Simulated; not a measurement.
# BCCD(T)/cc-pVDZ run of SiH2 (SMILES [SiH2])

What is the vertical electron affinity of SiH2 at BCCD(T)/cc-pVDZ? 

Program for the calculation: unnamed code.

61 further runs of the same task are left out: 61 set aside as unsound or not needed.

**What is known from experiment.**

Silylene is a bent molecule with a singlet ground state, in which silicon keeps a lone pair of largely s character and binds the two hydrogens mainly through its p orbitals, so that the H–Si–H angle lies close to a right angle. Reference works give this angle as 92.5° [1] and, for the effective r₀ structure, 92.1° [4]; the Si–H bond length is given as 0.1516 nm [1].

The compiled rotational constants of the ground vibrational level are A₀ = 8.096 cm⁻¹, B₀ = 7.021 cm⁻¹ and C₀ = 3.700 cm⁻¹ [4]. Zero-point motion lowers them slightly, by roughly 2% or less, from the constants of the static equilibrium geometry.

The lone pair also governs the lowest singlet excitation, Ã ¹B₁ ← X̃¹A₁, which promotes one of its electrons into the empty out-of-plane p orbital. Laser-induced fluorescence in silane or disilane plasmas uses excitation at 580 nm [5]. This wavelength pumps a single vibronic band, and is neither an absorption maximum nor a vertical excitation energy.

For the energy of forming the molecule from the elements, a reference work gives an enthalpy of 273 ± 2 kJ/mol for the singlet at 298 K [3]. Older compiled values are lower: kinetic work is quoted at 243, 248, 254 ± 5 and 256 ± 5 kJ/mol [1], and another compilation gives 245.2 ± 15 kJ/mol at 298 K [2]. Later work supports a value near 273 kJ/mol, which is therefore the one to set beside a calculation. The comparison requires the singlet state, since the triplet lies well above it. As compiled figures, these values suit a general check of structure and energetics better than a fine test of method.

Sources

[1] a printed reference work, on structures and heats of formation of silylenes
[2] a printed reference work, on heats of formation of free radicals
[3] a printed reference work, on enthalpies of formation of free radicals
[4] a printed reference work, on rotational constants and geometry of small molecules
[5] a printed reference work, on laser-induced fluorescence detection of plasma species

This is context; the session makes no direct comparison.

### Step 1. Starting point

SiH2 has 3 atoms, charge 0, and is taken as a singlet. As SMILES, `[SiH2]`. The coordinates come from a PBE0-D4/def2-TZVP relaxation.

Bond lengths: Si1–H2 1.525 Å, Si1–H3 1.525 Å. Angles: H2–Si1–H3 91.2°.

### Step 2. The energy at BCCD(T)/cc-pVDZ

File molecule.yaml:

```yaml
crystal:
  periodic: [false, false, false]
  atoms:
    - {symbol: Si, position_ang: [-0.491200, 0.468600, -0.213600]}
    - {symbol: H, position_ang: [0.840300, 0.578600, 0.522500]}
    - {symbol: H, position_ang: [-0.349100, -1.047200, -0.308900]}
basis:
  gaussian:
    orbitals: cc-pVDZ
correlation:
  method: bccd_t
  frozen_orbitals: {H: 0, Si: 5}
accuracy: high
scf:
  omitted_lower_state_checks: [cluster_reference, increment]
```

Launch:

```
dft run molecule.yaml --threads 1 --pin off --max-ram 2610MiB --events-out events.jsonl --progress --plain --runs-dir runs
```

Output, shortened:

```text
Warning: RAYON_NUM_THREADS=1 ignored (pool sized by the plan → 1); use --threads N
Functional definition: HF
  name "HF"
[...]
554 factors; integrals over basis functions are off by at most 3.2e-9 eV
[...]
mean field -7891.80078325 eV, -290.0183295298 hartree, gradient 3.2e-8 eV, S^2 0.000000; 0 other end points of the search recorded, 0 dependent functions left out; unrestricted orbitals would lower it
5 core orbitals not correlated: weight in the atoms' cores, before any rotation towards them, 1.000 or more for the frozen orbitals, at most 0.000 for the correlated occupied ones
reference -7891.80078325 eV, -290.0183295298 hartree; 3, 3 occupied and 20, 20 virtual orbitals, 554 factors
second order -2.40397069 eV of doubles, -0.00000000 eV of singles
cycle   1  -2.93911968 eV  change   -5.4e-1 eV  update   6.3e-2
[...]
cycle  20  -3.17728684 eV  change   1.9e-10 eV  update  2.6e-10
perturbative correction -0.06339542 eV, -0.0023297389 hartree
Total energy: -7895.04146552 eV, -290.1374224065 hartree
Checks for a lower state left out: cluster_reference, increment
```

Run time: 0.59 s. Hardware: 1 thread of Arm Neoverse V1, shared host.

### Step 3. The doublet anion

File input.yaml:

```yaml
crystal:
  periodic: [false, false, false]
  atoms:
    - {symbol: Si, position_ang: [-0.491200, 0.468600, -0.213600]}
    - {symbol: H, position_ang: [0.840300, 0.578600, 0.522500]}
    - {symbol: H, position_ang: [-0.349100, -1.047200, -0.308900]}
basis:
  gaussian: {orbitals: cc-pVDZ}
total_charge: -1
magnetization: {spin_polarized: true, initial_magnetization: 1}
correlation: {method: bccd_t, frozen_orbitals: {H: 0, Si: 5}}
accuracy: high
scf: {omitted_lower_state_checks: [cluster_reference, increment]}
```

Launch:

```
dft run input.yaml --threads 1 --pin off --max-ram 2610MiB --events-out events.jsonl --progress --plain --runs-dir runs
```

Output, shortened:

```text
Warning: RAYON_NUM_THREADS=1 ignored (pool sized by the plan → 1); use --threads N
Functional definition: HF
  name "HF"
[...]
554 factors; integrals over basis functions are off by at most 3.2e-9 eV
[...]
mean field -7892.08238337 eV, -290.0286781432 hartree, gradient 4.7e-8 eV, S^2 0.767737; 0 other end points of the search recorded, 0 dependent functions left out
5 core orbitals not correlated: weight in the atoms' cores, before any rotation towards them, 1.000 or more for the frozen orbitals, at most 0.000 for the correlated occupied ones
reference -7892.08238337 eV, -290.0286781432 hartree; 4, 3 occupied and 19, 20 virtual orbitals, 554 factors
second order -2.62691909 eV of doubles, -0.00000000 eV of singles
cycle   1  -3.14514413 eV  change   -5.2e-1 eV  update   5.8e-2
[...]
cycle  20  -3.33316815 eV  change  -2.8e-10 eV  update  4.7e-10
perturbative correction -0.07337664 eV, -0.0026965418 hartree
Total energy: -7895.48892816 eV, -290.1538663553 hartree
Checks for a lower state left out: cluster_reference, increment
```

Run time: 1 s. Hardware: 1 thread of Arm Neoverse V1, shared host; peak memory 0.093 GiB.

### Step 4. What came out

Level: BCCD(T)/cc-pVDZ, 5 core orbitals frozen.

| quantity | value |
| --- | --- |
| singlet SiH2: total energy | -290.13742 Eh |
| singlet SiH2: correlation energy (5 core orbitals frozen) | -119.1 mEh |
| singlet SiH2: (T) correction | -2.33 mEh |
| doublet anion: total energy | -290.15387 Eh |
| doublet anion: correlation energy (5 core orbitals frozen) | -125.2 mEh |
| doublet anion: (T) correction | -2.70 mEh |
| doublet anion: ⟨S²⟩ of the reference determinant | 0.768 |
| vertical electron affinity (to the doublet anion) | 0.447 eV |

At fixed nuclei the extra electron is bound by 0.45 eV (43.2 kJ/mol). The basis has no diffuse functions, so the error can be as large as this value. The restricted solution (singlet SiH2) is unstable to spin breaking: an unrestricted one lies lower. The triples (singlet SiH2) make up 2.0 % of the correlation energy. The triples (doublet anion) make up 2.2 % of the correlation energy.
